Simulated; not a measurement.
**ZrIn: other elements on the same sites**

Program: an electronic-structure code. Level of theory: DFT PBEsol, scalar-relativistic, plane waves, PAW. These are calculated values, not measurements.

### 1 The starting structure

It takes space group P4/mmm (No. 123, tetragonal). Conventional cell: a = 3.116 Å, b = 3.116 Å, c = 4.378 Å, α = 90.00°, β = 90.00°, γ = 90.00°. Zr (site symmetry 4/mmm) has 8 In at 3.11 Å and 4 Zr at 3.12 Å as nearest neighbours. In (site symmetry 4/mmm) is surrounded by 8 Zr at 3.11 Å and 4 In at 3.12 Å.

Structure file:

```cif
data_structure
_symmetry_space_group_name_H-M 'P4/mmm'
_symmetry_Int_Tables_number 123
_cell_length_a 3.1162
_cell_length_b 3.1162
_cell_length_c 4.3778
_cell_angle_alpha 90.000
_cell_angle_beta 90.000
_cell_angle_gamma 90.000
_cell_volume 42.51
loop_
_atom_site_label
_atom_site_type_symbol
_atom_site_symmetry_multiplicity
_atom_site_Wyckoff_symbol
_atom_site_fract_x
_atom_site_fract_y
_atom_site_fract_z
_atom_site_occupancy
Zr1 Zr 1 a 0.00000 0.00000 0.00000 1
In1 In 1 d 0.50000 0.50000 0.50000 1
```

It goes back to a database entry, which need not be the stable form.

This cell was relaxed beforehand with the same method: volume 21.26 Å³/atom, gap on the mesh none (metal).

### 2 In → Al, Zr → Ti: the starting cell

TiAl starts from the relaxed positions of ZrIn, with all lengths scaled by 0.921 from the atoms' radii.

### 3 A first look on a coarse mesh (TiAl)

The input, input.yaml:

```yaml
crystal:
  lattice:
    - [2.8691485952, 0.0, 0.0]
    - [0.0, 2.8691485952, 0.0]
    - [0.0, 0.0, 4.0307552138]
  atoms:
    - { symbol: Ti, position: [0.0, 0.0, 0.0] }
    - { symbol: Al, position: [0.5, 0.5, 0.5] }
basis:
  ecutwfc: 420
kpoints:
  mp_grid: { grid: [6, 6, 4] }
hamiltonian:
  xc: pbesol
scf:
  occupations: { method: gaussian, width: 0.1 }
output:
  forces: true
  stress: true
  eigenvalues: true
```

**Question.** How long does this run take on 1 thread of an Arm CPU, shared host, and how much memory does it need?

About 1.1 s, with a peak of 0.27 GiB.
